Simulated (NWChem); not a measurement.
# B3LYP/6-31G(d) (spherical functions) run of LiF (SMILES [Li][F])

Aim: the vertical singlet–triplet gap of LiF at B3LYP/6-31G* (spherical functions), from 2 runs. 

Program for the calculation: NWChem 7.3.0.

1 further run of the same task is left out (set aside as unsound or not needed). Runs told in other sessions of the task aren't counted.

**Experimental background.**

These values describe the gas-phase molecule, not the rock-salt crystal, and are taken from reference works.

Molecular spectroscopy gives a harmonic wavenumber ωe of 910.3 cm⁻¹ and a rotational constant Be of 1.345 cm⁻¹ for the X ¹Σ⁺ ground state [9]. Both fit the common isotopologue ⁷Li¹⁹F; with ⁶Li the first would be about 6% higher and the second about 12% higher. The counterpart of ωe is a computed harmonic wavenumber, not an anharmonic fundamental.

For the structure, one compilation gives an equilibrium distance of 1.56 Å [7] and another a bond length of 1.564 Å [8]. The second figure also follows from Be with the masses of ⁷Li and ¹⁹F.

The electric dipole moment is given as 6.3 D [2], 6.33 D [3] and 21.11 × 10⁻³⁰ C m [1]. The last two are the same value in different units, to within rounding.

In thermochemistry, the bond energy is put at 135.8 kcal/mol [4], 138 kcal/mol [6] and 573 kJ/mol [5], the last falling between the other two. These energies refer to separation into neutral atoms, although the molecule is strongly ionic near its equilibrium distance. Their spread of about 2 kcal/mol makes them a coarse test of a calculation.

For the gas-phase reaction Li + HF → LiF + H, the energy change is −0.95 kcal/mol with zero-point energy included and +3.50 kcal/mol without it [10]. The sign changes because the stiff vibration of HF holds much more zero-point energy than that of LiF. A difference of bare electronic energies therefore belongs beside the positive value.

Sources

[1] a printed reference work, on ionic bonding in gas-phase alkali halide molecules
[2] a printed reference work, on supercell quantum mechanical methods for crystal defects
[3] a printed reference work, on bond lengths and dipole moments of small molecules
[4] a printed reference work, on bonding in heteronuclear diatomic molecules
[5] a printed reference work, on melting points, boiling points and bond dissociation energies
[6] a printed reference work, on polar covalence and bond energies of gaseous halides
[7] a printed reference work, on thermodynamic properties and molecular dipole moments tables
[8] a printed reference work, on calculated and experimental geometries of small molecules
[9] a printed reference work, on spectroscopic constants of diatomic molecules
[10] a printed reference work, on ab initio potential surface of lithium-hydrogen fluoride reaction

This is context; the session makes no direct comparison.

### Step 1. The system as given

The species is LiF (2 atoms), meant as a singlet with charge 0. SMILES: `[Li][F]`. The shape is that of a PBE0-D4/def2-TZVP optimisation.

Bond lengths: Li1–F2 1.560 Å.

### Step 2. Energy and gradient at B3LYP/6-31G(d) (spherical functions)

calc.xyz reads:

```xyz
2
FLi B3LYP
Li    -0.664430     0.218370    -0.344950
F      0.664430    -0.218370     0.344950
```

calc.nw reads:

```
start calc
title "FLi B3LYP"
memory stack 880 mb heap 220 mb global 1100 mb
charge 0

geometry noautosym nocenter noautoz
  load format xyz calc.xyz
end

basis spherical bse
  * library 6-31G*
end

dft
  xc b3lyp
  mult 1
  grid xfine
  convergence energy 1e-08
  maxiter 100
  mulliken
end

task dft gradient
```

Launch:

```console
$ nwchem calc.nw > calc.out
```

Standard output:

```text
[...]
          Wavefunction type:  closed shell.
          No. of atoms     :     2
          No. of electrons :    12
[...]
          Charge           :     0
          Spin multiplicity:     1
[...]
          AO basis - number of functions:    28
[...]
              XC Information
              --------------
                         B3LYP Method XC Potential
                     Hartree-Fock (Exact) Exchange  0.200
                        Slater Exchange Functional  0.800 local
                    Becke 1988 Exchange Functional  0.720 non-local
              Lee-Yang-Parr Correlation Functional  0.810
                  VWN I RPA Correlation Functional  0.190 local
[...]
 d= 0,ls=0.0,diis     1   -107.3303748899 -1.16D+02  5.82D-02  7.61D-01     0.2
[...]
 d= 0,ls=0.0,diis     7   -107.4167260333 -2.46D-09  7.03D-07  8.07D-11     0.9
         Total DFT energy =     -107.416726033345
      One electron energy =     -169.338169630331
           Coulomb energy =       65.218565461944
    Exchange-Corr. energy =      -12.457892527341
 Nuclear repulsion energy =        9.160770662383
[...]
      Total Density - Mulliken Population Analysis
     ---------------------------------------------
    Atom       Charge   Shell Charges
 -----------   ------   -------------------------------------------------------
    1 Li   3     2.46   2.00  0.07  0.32 -0.01  0.01  0.08
    2 F    9     9.54   2.00  0.92  3.29  1.06  2.28  0.00
[...]
  wavefunction    = closed shell
                         DFT ENERGY GRADIENTS
    atom               coordinates                        gradient
                 x          y          z           x          y          z
   1 Li     -1.255591   0.412659  -0.651861   -0.002343   0.000770  -0.001216
   2 F       1.255591  -0.412659   0.651861    0.002343  -0.000770   0.001216
[...]
```

Run time: 1.8 s. Hardware: 1 thread of Intel Xeon 6975P-C (Granite Rapids), shared host; peak memory 0.11 GiB.

### Step 3. The triplet: the energy at UB3LYP/6-31G(d) (spherical functions)

fli.xyz reads:

```xyz
2

Li    -0.664430     0.218370    -0.344950
F      0.664430    -0.218370     0.344950
```

fli.nw reads:

```
start fli
memory total 2200 mb
geometry noautosym nocenter noautoz
  load format xyz fli.xyz
end
basis "ao basis" spherical bse
  * library 6-31G*
end
dft
  xc b3lyp
  mult 3
  grid xfine
  convergence energy 1e-08
  maxiter 100
  mulliken
  print low
end
task dft energy
```

Launch:

```console
$ nwchem fli.nw > fli.out
```

Standard output:

```text
[...]
 d= 0,ls=0.0,diis     1   -107.1721682816 -1.16D+02  1.46D-02  6.18D-02     0.3
[...]
 d= 0,ls=0.0,diis     7   -107.1875512385 -6.80D-10  3.86D-07  3.92D-12     1.4
[...]
         Total DFT energy =     -107.187551238470
      One electron energy =     -166.074034479466
           Coulomb energy =       61.979829382557
    Exchange-Corr. energy =      -12.254116803944
 Nuclear repulsion energy =        9.160770662383
[...]
      Total Density - Mulliken Population Analysis
     ---------------------------------------------
    Atom       Charge   Shell Charges
 -----------   ------   -------------------------------------------------------
    1 Li   3     3.08   2.00  0.29  0.11  0.67  0.00  0.02
    2 F    9     8.92   2.00  0.98  3.17  1.03  1.74  0.00
[...]
      <S2> =      2.0011 (Exact =     2.0000)
[...]
```

Run time: 2 s. Hardware: 1 thread of Intel Xeon 6975P-C (Granite Rapids), shared host; peak memory 0.11 GiB.

### Step 4. Results

At B3LYP/6-31G* (spherical functions):

| quantity | value |
| --- | --- |
| singlet: total energy | -107.41673 Eh |
| singlet: dipole moment | 5.61 D |
| singlet: HOMO energy | -7.15 eV |
| singlet: LUMO energy | -1.34 eV |
| singlet: HOMO–LUMO gap | 5.81 eV |
| singlet: largest force on an atom | 0.141 eV/Å |
| triplet: total energy | -107.18755 Eh |
| triplet: ⟨S²⟩ | 2.001 |
| vertical energy of the triplet above the singlet | 6.236 eV |

**Reading.** At this shape the triplet lies 6.24 eV (602 kJ/mol) above the singlet.
